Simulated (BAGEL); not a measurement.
# GeH3F (fluorogermane): HF/aug-cc-pVDZ (density fitting with qzvpp-jkfit)

What is the vertical ionisation energy of GeH3F (fluorogermane) at HF/aug-cc-pVDZ (density fitting with qzvpp-jkfit)? 

Program for the calculation: BAGEL 1.2.2.

18 further runs of the same task are left out: 2 that didn't finish, 16 set aside as unsound or not needed.

**Experimental background.**

Vibrational spectroscopy of the gas gives all six fundamentals of this C₃ᵥ molecule, here as compiled values. The Ge–H stretches lie at 2120.6 cm⁻¹ (ν₁, a₁) and 2131.8 cm⁻¹ (ν₄, e) [1]. The GeH₃ deformations follow at 859.0 cm⁻¹ (ν₂, a₁) and 874.2 cm⁻¹ (ν₅, e), the Ge–F stretch at 689.1 cm⁻¹ (ν₃, a₁) and the GeH₃ rock at 642.5 cm⁻¹ (ν₆, e) [1]. These are observed fundamentals, so they include anharmonicity. It matters most for the Ge–H stretches, where harmonic wavenumbers lie higher by very roughly 70 cm⁻¹.

Microwave and infrared spectroscopy together give a Ge–F bond length of 1.732 Å in the gas, also a compiled value [2]. Zero-point motion generally makes a bond length derived from rotational constants slightly longer than the equilibrium one, here by perhaps a few thousandths of an ångström.

Photoelectron spectroscopy of the gas gives a compiled vertical ionisation energy of 12.3 eV for the 2e orbital [3]. The label counts valence orbitals only, since an all-electron numbering would also include e orbitals of the germanium core. The matching calculated quantity is the energy difference between cation and neutral molecule, both at the neutral geometry; an adiabatic value would also include the relaxation of the cation.

Sources

[1] a printed reference work, on vibrational frequencies of small polyatomic molecules
[2] a printed reference work, on gas-phase molecular structures, bond lengths and angles
[3] a printed reference work, on photoelectron ionization energies of small inorganic molecules

This is context; the session makes no direct comparison.

## 1. The system as given

GeH3F has 5 atoms, charge 0, and is taken as a singlet. SMILES: `[F][GeH3]`. The shape is that of a PBE0-D4/def2-TZVP optimisation.

Bond lengths: F1–Ge2 1.742 Å, Ge2–H3 1.533 Å, Ge2–H4 1.533 Å, Ge2–H5 1.533 Å. Angles: F1–Ge2–H3 106.2°, F1–Ge2–H4 106.2°, F1–Ge2–H5 106.3°, H3–Ge2–H4 112.5°, H3–Ge2–H5 112.5°, H4–Ge2–H5 112.5°.

## 2. A single-point energy at HF/aug-cc-pVDZ (density fitting with qzvpp-jkfit)

File input.json:

```json
{ "bagel": [

{
  "title": "molecule",
  "basis": "aug-cc-pvdz.json",
  "df_basis": "qzvpp-jkfit",
  "angstrom": "true",
  "geometry": [
    { "atom": "F", "xyz": [   -1.046500,    0.474300,    1.162200 ] },
    { "atom": "Ge", "xyz": [    0.068200,   -0.041600,   -0.072800 ] },
    { "atom": "H", "xyz": [    1.331000,   -0.512000,    0.658600 ] },
    { "atom": "H", "xyz": [   -0.627800,   -1.178000,   -0.831200 ] },
    { "atom": "H", "xyz": [    0.325100,    1.183600,   -0.958100 ] }
  ]
},
{
  "title": "hf"
},
{
  "title": "print",
  "file": "orbitals.molden",
  "orbitals": "true"
}

]}
```

The basis set aug-cc-pVDZ is read from a file made from the Basis Set Exchange's data (not shown).

Started as:

```bash
$ BAGEL_NUM_THREADS=1 BAGEL input.json > input.out
```

Log:

```text
* using 1 threads per process

  ===============================================================
  ===============================================================

  *** Geometry ***

  { "atom" : "F", "xyz" : [     -1.977598,      0.896297,      2.196240 ] },
  { "atom" : "Ge", "xyz" : [      0.128879,     -0.078613,     -0.137572 ] },
  { "atom" : "H", "xyz" : [      2.515225,     -0.967540,      1.244574 ] },
  { "atom" : "H", "xyz" : [     -1.186370,     -2.226097,     -1.570740 ] },
  { "atom" : "H", "xyz" : [      0.614350,      2.236680,     -1.810547 ] },

  Number of auxiliary basis functions:      397

  Since a DF basis is specified, we compute 2- and 3-index integrals:
    o Being stored without compression. Storage requirement is 0.023 GB

  Number of basis functions:       86
  Number of electrons      :       44

    * METHOD: MOLECULE                             0.17

  *** RHF ***

  === Nuclear Repulsion ===
   126.6990299361

      * DIIS with orbital gradients will be used.

  === RHF iteration (aug-cc-pvdz.json) ===
      0      -2176.37686505          0.01709650           0.05
      1      -2176.46850173          0.01357867           0.05
      2      -2176.55719467          0.00135978           0.05
      3      -2176.55816010          0.00017182           0.05
      4      -2176.55817562          0.00004180           0.05
      5      -2176.55817674          0.00001055           0.05
      6      -2176.55817685          0.00000241           0.05
      7      -2176.55817685          0.00000082           0.05
      8      -2176.55817685          0.00000023           0.05
      9      -2176.55817685          0.00000005           0.05
     10      -2176.55817685          0.00000001           0.05
    * SCF iteration converged.

    * Permanent dipole moment:
           (   -0.611523,     0.282815,     0.677664) a.u.

    * METHOD: HF                                   0.70

    * METHOD: PRINT                                0.02

  ===============================================================
```

Wall time 1 s (1 thread of Arm Neoverse V1, shared host); peak memory 0.1 GiB.

## 3. The doublet cation at the same level

File job.json:

```json
{ "bagel" : [

{
  "title" : "molecule",
  "basis" : "aug-cc-pvdz.json",
  "df_basis" : "qzvpp-jkfit",
  "angstrom" : true,
  "geometry" : [
    { "atom" : "F", "xyz" : [      -1.046500,       0.474300,       1.162200 ] },
    { "atom" : "Ge", "xyz" : [       0.068200,      -0.041600,      -0.072800 ] },
    { "atom" : "H", "xyz" : [       1.331000,      -0.512000,       0.658600 ] },
    { "atom" : "H", "xyz" : [      -0.627800,      -1.178000,      -0.831200 ] },
    { "atom" : "H", "xyz" : [       0.325100,       1.183600,      -0.958100 ] }
  ]
},

{ "title" : "uhf", "charge" : 1, "nopen" : 1 },

{ "title" : "print", "file" : "orbitals.molden", "orbitals" : true }

]}
```

The basis set aug-cc-pVDZ is read from a file made from the Basis Set Exchange's data (not shown).

Started as:

```bash
$ BAGEL_NUM_THREADS=1 BAGEL job.json > job.out
```

Log:

```text
* using 1 threads per process

  ===============================================================
  ===============================================================

  *** Geometry ***

  { "atom" : "F", "xyz" : [     -1.977598,      0.896297,      2.196240 ] },
  { "atom" : "Ge", "xyz" : [      0.128879,     -0.078613,     -0.137572 ] },
  { "atom" : "H", "xyz" : [      2.515225,     -0.967540,      1.244574 ] },
  { "atom" : "H", "xyz" : [     -1.186370,     -2.226097,     -1.570740 ] },
  { "atom" : "H", "xyz" : [      0.614350,      2.236680,     -1.810547 ] },

  Number of auxiliary basis functions:      397

  Since a DF basis is specified, we compute 2- and 3-index integrals:
    o Being stored without compression. Storage requirement is 0.023 GB

  Number of basis functions:       86
  Number of electrons      :       44

    * METHOD: MOLECULE                             0.17

  *** Open-shell HF ***

  === Nuclear Repulsion ===
   126.6990299361

      * DIIS with orbital gradients will be used.

  === UHF iteration (aug-cc-pvdz.json) ===
      0      -2175.86621284          0.04033354           0.11
      1      -2175.93430104          0.03824663           0.10
      2      -2176.00423710          0.02531819           0.09
      3      -2176.10603128          0.00217397           0.09
      4      -2176.10811559          0.00087177           0.10
      5      -2176.10882341          0.00057253           0.09
      6      -2176.10938577          0.00022907           0.10
      7      -2176.10947673          0.00009166           0.10
      8      -2176.10950094          0.00003848           0.09
      9      -2176.10950861          0.00001743           0.09
     10      -2176.10951024          0.00001035           0.10
     11      -2176.10951048          0.00000769           0.10
     12      -2176.10951060          0.00000729           0.09
     13      -2176.10951070          0.00000688           0.09
     14      -2176.10951079          0.00000671           0.09
     15      -2176.10951087          0.00000680           0.09
[... 23 lines of this table left out ...]
     39      -2176.10949853          0.00000101           0.09
     40      -2176.10949853          0.00000040           0.10
     41      -2176.10949853          0.00000010           0.10
     42      -2176.10949853          0.00000011           0.10
     43      -2176.10949853          0.00000004           0.10
     44      -2176.10949853          0.00000002           0.10
     45      -2176.10949853          0.00000001           0.10
     46      -2176.10949853          0.00000001           0.10
    * SCF iteration converged.

    * S^2 (UHF) is 0.8144

    * Permanent dipole moment:
           (   -1.175459,     1.023621,     1.095878) a.u.

    * METHOD: UHF                                  4.68

    * METHOD: PRINT                                0.02

  ===============================================================
```

Wall time 5.1 s (1 thread of Arm Neoverse V1, shared host); peak memory 0.1 GiB.

## 4. What came out

At HF/aug-cc-pVDZ (density fitting with qzvpp-jkfit):

| quantity | value |
| --- | --- |
| singlet GeH3F: total energy | -2176.55818 Eh |
| singlet GeH3F: dipole moment | 2.43 D |
| singlet GeH3F: HOMO energy | -13.23 eV |
| singlet GeH3F: LUMO energy | 1.01 eV |
| singlet GeH3F: HOMO–LUMO gap | 14.24 eV |
| doublet cation: total energy | -2176.10950 Eh |
| doublet cation: ⟨S²⟩ | 0.814 |
| vertical ionisation energy (to the doublet cation) | 12.209 eV |

In words: Removing an electron at fixed nuclei costs 12.21 eV (1178 kJ/mol). The negative HOMO energy of the first species, 13.23 eV, lies 1.02 eV above that difference.
